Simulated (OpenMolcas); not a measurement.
# A workflow on singlet B2, part 2 of 2

OpenMolcas 26.06. The steps go on from the part before.

## (4) The energy at MRACPF(6,8)/pcseg-0 (run 9)

File step9.input:

```
>>> EXPORT MOLCAS_PRINT=2
&gateway
baslib=$CurrDir
coord
2
angstrom
B        0.000000       0.000000       0.000000
B        0.000000       0.000000       1.405120
basis=pcseg-0
group=NoSym
&seward
&rasscf
fileorb=$CurrDir/step2.RasOrb
spin=1
nactel=6 0 0
inactive=2
ras2=8
orblisting=Nothing
orbappear=Compact
&motra
lumorb
frozen=2
&guga
electrons=6
spin=1
inactive=0
active=8
ciall=1
&mrci
acpf
```

Command:

```console
$ export MOLCAS_MEM=1860
$ pymolcas step9.input > step9.log
```

The log of the run:

```text
--- Start Module: gateway ---

                                              &GATEWAY

                       available to each process: 1.9 GB of memory, 1 thread

 Basis Set     1 Label: B.PCSEG-0
 Basis set is read from library:.
 basistype.tbl is not found

++    Symmetry information:
      ---------------------

                    Character Table for C1

                             E
                    a        1  x, y, xy, Rz, z, xz, Ry, yz, Rx, I
--

++    Basis set information:
      ----------------------

      Basis set label: B.PCSEG-0.........

      Electronic valence basis set:
      ------------------
      Associated Effective Charge   5.000000 au
      Associated Actual Charge      5.000000 au
      Nuclear Model: Point charge

      Shell  nPrim  nBasis  Cartesian Spherical Contaminant
         s       6       3        X
         p       3       2        X
--

++    Molecular structure info:
      -------------------------

                    ************************************************
                    **** Cartesian Coordinates / bohr, angstrom ****
                    ************************************************

     Center  Label                x              y              z                     x              y              z
        1      B1               0.000000       0.000000       0.000000              0.000000       0.000000       0.000000
        2      B2               0.000000       0.000000       2.655292              0.000000       0.000000       1.405120
--

            Nuclear Potential Energy              9.41516046 au

--- Stop Module: gateway /rc=_RC_ALL_IS_WELL_ ---

--- Start Module: seward ---

                                              &SEWARD

                       available to each process: 1.9 GB of memory, 1 thread

               SEWARD will generate:
                  Multipole Moment integrals up to order  2
                  Kinetic Energy integrals
                  Nuclear Attraction integrals (point charge)
                  One-Electron Hamiltonian integrals
                  Velocity integrals
                  Orbital angular momentum around (  0.0000   0.0000   1.3276 )
                  Velocity quadrupole around (  0.0000   0.0000   1.3276 )
                  Two-Electron Repulsion integrals

                   Integrals are discarded if absolute value <: 1.00E-14
                   Integral cutoff threshold is set to       <: 1.00E-16

            Nuclear Potential Energy              9.41516046 au

      Basis set specifications :
      Symmetry species         a
      Basis functions           18

--- Stop Module: seward /rc=_RC_ALL_IS_WELL_ ---

--- Start Module: rasscf ---

                                              &RASSCF

                       available to each process: 1.9 GB of memory, 1 thread

      Header of the ONEINT file:
      --------------------------

      OrdInt status: non-squared

      Cartesian coordinates in angstrom:
      -----------------------------------------------------
      No.  Label        X            Y            Z
      -----------------------------------------------------
       1   B1         0.00000000   0.00000000   0.00000000
       2   B2         0.00000000   0.00000000   1.40512000
      -----------------------------------------------------
      Nuclear repulsion energy =    9.41516046

++    Wave function specifications:
      -----------------------------

      Number of closed shell electrons           4
      Number of electrons in active shells       6
      Max number of holes in RAS1 space          0
      Max nr of electrons in RAS3 space          0
      Number of inactive orbitals                2
      Number of active orbitals                  8
      Number of secondary orbitals               8
      Spin quantum number                      0.0
      State symmetry                             1
--

++    Orbital specifications:
      -----------------------

      Symmetry species                           1
                                                 a
      Frozen orbitals                            0
      Inactive orbitals                          2
      Active orbitals                            8
      RAS1 orbitals                              0
      RAS2 orbitals                              8
      RAS3 orbitals                              0
      Secondary orbitals                         8
      Deleted orbitals                           0
      Number of basis functions                 18
--

++    CI expansion specifications:
      ----------------------------

      Number of CSFs                          1176
      Number of spin combinations             1596
      Number of determinants                  3136
      Number of root(s) required                 1
      Root chosen for geometry opt.              1
      CI root used                               1

      highest root included in the CI            1
      max. size of the explicit Hamiltonian    200
--

++    Optimization specifications:
      ----------------------------

      RASSCF algorithm: Conventional
      Maximum number of macro iterations       200
      Maximum number of SX iterations          100
      Threshold for RASSCF energy            1.000E-08
      Threshold for max MO rotation          1.000E-01
      Threshold for max BLB element          1.000E-04
      Level shift parameter                  5.000E-01
      Make Quasi-Newton update
--

      The MO-coefficients are taken from the file:
      step2.RasOrb
      Title: RASSCF average (pseudo-natural) orbitals

      Total molecular charge    0.00

[... 4 lines left out ...]
                                         RASSCF iterations: Energy and convergence statistics
[... 10 lines left out ...]
      Convergence after  6 iterations
[... 7 lines left out ...]
      Note: transformation to natural orbitals
[... 2 lines left out ...]
      printout of CI-coefficients larger than  0.05 for root  1
      energy=     -49.016467
      conf/sym  11111111     Coeff  Weight
[... 6 lines left out ...]
      Natural orbitals and occupation numbers for root  1
[... 3 lines left out ...]
      *                                                    Final results                                                     *
[... 2 lines left out ...]
++    Final optimization conditions:
[... 3 lines left out ...]
      RASSCF energy for state  1                    -49.01646689
[... 9 lines left out ...]
      Final state energy(ies):
[... 2 lines left out ...]
::    RASSCF root number  1 Total energy:    -49.01646689
      Von Neumann Entropy (Root   1) =  2.13291
[... 28 lines left out ...]
      Dipole Moment (debye):
[... 12 lines left out ...]
      Natural orbitals for root   1 are written to the RASORB.1 file
      Spin density orbitals for root   1 are written to the SPDORB.1 file
[... 9 lines left out ...]
      *** WARNING: Default frozen orbitals is overwritten by user input.
[... 14 lines left out ...]
      Nuclear repulsion energy =    9.41516046
[... 1278 lines left out ...]
      Nuclear repulsion energy =    9.41516046
[... 21 lines left out ...]
      ENERGY CONVERGENCE THRESHOLD  1.00E-08
[... 1070 lines left out ...]
        915       13000212
        916       13000230
        917       13000302
        918       13000320
        919       13001022
        920       13001202
        921       13001220
        922       13002003
        923       13002012
        924       13002030
        925       13002102
        926       13002120
        927       13002300
        928       13003002
        929       13003020
        930       13003200
        931       13010022
        932       13010202
        933       13010220
        934       13012002
        935       13012020
        936       13012200
        937       13020003
        938       13020012
        939       13020030
        940       13020102
        941       13020120
        942       13020300
        943       13021002
        944       13021020
        945       13021200
        946       13023000
        947       13030002
        948       13030020
        949       13030200
        950       13032000
        951       13100022
        952       13100202
        953       13100220
        954       13102002
        955       13102020
        956       13102200
        957       13120002
        958       13120020
        959       13120200
        960       13122000
        961       13200003
        962       13200012
        963       13200030
        964       13200102
        965       13200120
        966       13200300
        967       13201002
        968       13201020
        969       13201200
        970       13203000
        971       13210002
        972       13210020
        973       13210200
        974       13212000
        975       13230000
        976       13300002
        977       13300020
        978       13300200
        979       13302000
        980       13320000
        981       30000033
        982       30000123
        983       30000132
        984       30000303
        985       30000312
        986       30000330
        987       30001023
        988       30001032
        989       30001122
        990       30001203
        991       30001212
        992       30001230
        993       30001302
        994       30001320
        995       30003003
        996       30003012
        997       30003030
        998       30003102
        999       30003120
       1000       30003300
       1001       30010023
       1002       30010032
       1003       30010122
       1004       30010203
       1005       30010212
       1006       30010230
       1007       30010302
       1008       30010320
       1009       30011022
       1010       30011202
       1011       30011220
       1012       30012003
       1013       30012012
       1014       30012030
       1015       30012102
       1016       30012120
       1017       30012300
       1018       30013002
       1019       30013020
       1020       30013200
       1021       30030003
       1022       30030012
       1023       30030030
       1024       30030102
       1025       30030120
       1026       30030300
       1027       30031002
       1028       30031020
       1029       30031200
       1030       30033000
       1031       30100023
       1032       30100032
       1033       30100122
       1034       30100203
       1035       30100212
       1036       30100230
       1037       30100302
       1038       30100320
       1039       30101022
       1040       30101202
       1041       30101220
       1042       30102003
       1043       30102012
       1044       30102030
       1045       30102102
       1046       30102120
       1047       30102300
       1048       30103002
       1049       30103020
       1050       30103200
       1051       30110022
       1052       30110202
       1053       30110220
       1054       30112002
       1055       30112020
       1056       30112200
       1057       30120003
       1058       30120012
       1059       30120030
       1060       30120102
       1061       30120120
       1062       30120300
       1063       30121002
       1064       30121020
       1065       30121200
       1066       30123000
       1067       30130002
       1068       30130020
       1069       30130200
       1070       30132000
       1071       30300003
       1072       30300012
       1073       30300030
       1074       30300102
       1075       30300120
       1076       30300300
       1077       30301002
       1078       30301020
       1079       30301200
       1080       30303000
       1081       30310002
       1082       30310020
       1083       30310200
       1084       30312000
       1085       30330000
       1086       31000023
       1087       31000032
       1088       31000122
       1089       31000203
       1090       31000212
       1091       31000230
       1092       31000302
       1093       31000320
       1094       31001022
       1095       31001202
       1096       31001220
       1097       31002003
       1098       31002012
       1099       31002030
       1100       31002102
       1101       31002120
       1102       31002300
       1103       31003002
       1104       31003020
       1105       31003200
       1106       31010022
       1107       31010202
       1108       31010220
       1109       31012002
       1110       31012020
       1111       31012200
       1112       31020003
       1113       31020012
       1114       31020030
       1115       31020102
       1116       31020120
       1117       31020300
       1118       31021002
       1119       31021020
       1120       31021200
       1121       31023000
       1122       31030002
       1123       31030020
       1124       31030200
       1125       31032000
       1126       31100022
       1127       31100202
       1128       31100220
       1129       31102002
       1130       31102020
       1131       31102200
       1132       31120002
       1133       31120020
       1134       31120200
       1135       31122000
       1136       31200003
       1137       31200012
       1138       31200030
       1139       31200102
       1140       31200120
       1141       31200300
       1142       31201002
       1143       31201020
       1144       31201200
       1145       31203000
       1146       31210002
       1147       31210020
       1148       31210200
       1149       31212000
       1150       31230000
       1151       31300002
       1152       31300020
       1153       31300200
       1154       31302000
       1155       31320000
       1156       33000003
       1157       33000012
       1158       33000030
       1159       33000102
       1160       33000120
       1161       33000300
       1162       33001002
       1163       33001020
       1164       33001200
       1165       33003000
       1166       33010002
       1167       33010020
       1168       33010200
       1169       33012000
       1170       33030000
       1171       33100002
       1172       33100020
       1173       33100200
       1174       33102000
       1175       33120000
       1176       33300000

       REAL CONFIGURATIONS:

                     REFERENCE     1176
                 OTHER VALENCE        0
       DOUBLET COUPLED SINGLES     8064
       TRIPLET COUPLED DOUBLES    10584
       SINGLET COUPLED DOUBLES    12096
                        TOTAL    31920
 READIN Error: Too many references.
  actual, allowed:  1176  1000
--- Stop Module: mrci /rc=_RC_INPUT_ERROR_ ---

.####################.
.# User input error #.
.####################.

    Timing: Wall=1.72 User=1.26 System=0.31
```

It took 1.9 s on 1 thread of Arm Neoverse V2, shared host; peak memory 0.37 GiB.

The program broke off before the end.

## (5) Overview of the runs

```
run                        level   active rule  inactive  energy (Eh)  dipole moment (D) of the reference  wall time
  1                   HF/pcseg-0             –         –   -48.867504                                0.00      1.6 s
  2          CASSCF(6,8)/pcseg-0  full valence         2   -49.016467                                0.00      1.7 s
  3          CASPT2(6,8)/pcseg-0  full valence         2   -49.044592                                0.00        2 s
  4  CASPT2[IPEA 0](6,8)/pcseg-0  full valence         2   -49.046646                                0.00        2 s
  5       SC-NEVPT2(6,8)/pcseg-0  full valence         2   -49.042294                                0.00      2.5 s
  6       PC-NEVPT2(6,8)/pcseg-0  full valence         2   -49.042838                                0.00      2.5 s
  7   MC-PDFT[tPBE](6,8)/pcseg-0  full valence         2   -49.166219                                0.00      1.9 s
  8            MRCI(6,8)/pcseg-0  full valence         2      refused                                   –      1.9 s
  9          MRACPF(6,8)/pcseg-0  full valence         2      refused                                   –      1.9 s
```

## (6) Outcome

What follows sums up all 2 parts.

| quantity | value |
| --- | --- |
| run 7, MC-PDFT[tPBE](6,8)/pcseg-0: total energy | -49.16622 Eh |
| run 7, MC-PDFT[tPBE](6,8)/pcseg-0: dipole moment (CASSCF density) | 0.00 D |

In words: Below the HF energy at the same shape and in the same basis (pcseg-0): CASSCF(6,8) -149.0 mEh; CASPT2(6,8) -177.1 mEh; CASPT2[IPEA 0](6,8) -179.1 mEh; SC-NEVPT2(6,8) -174.8 mEh; PC-NEVPT2(6,8) -175.3 mEh. Active-space methods hold only the correlation inside their space unless a perturbation or CI step follows. All runs together took 18 s, the longest 2.5 s. 2 of the 9 runs did not end normally.
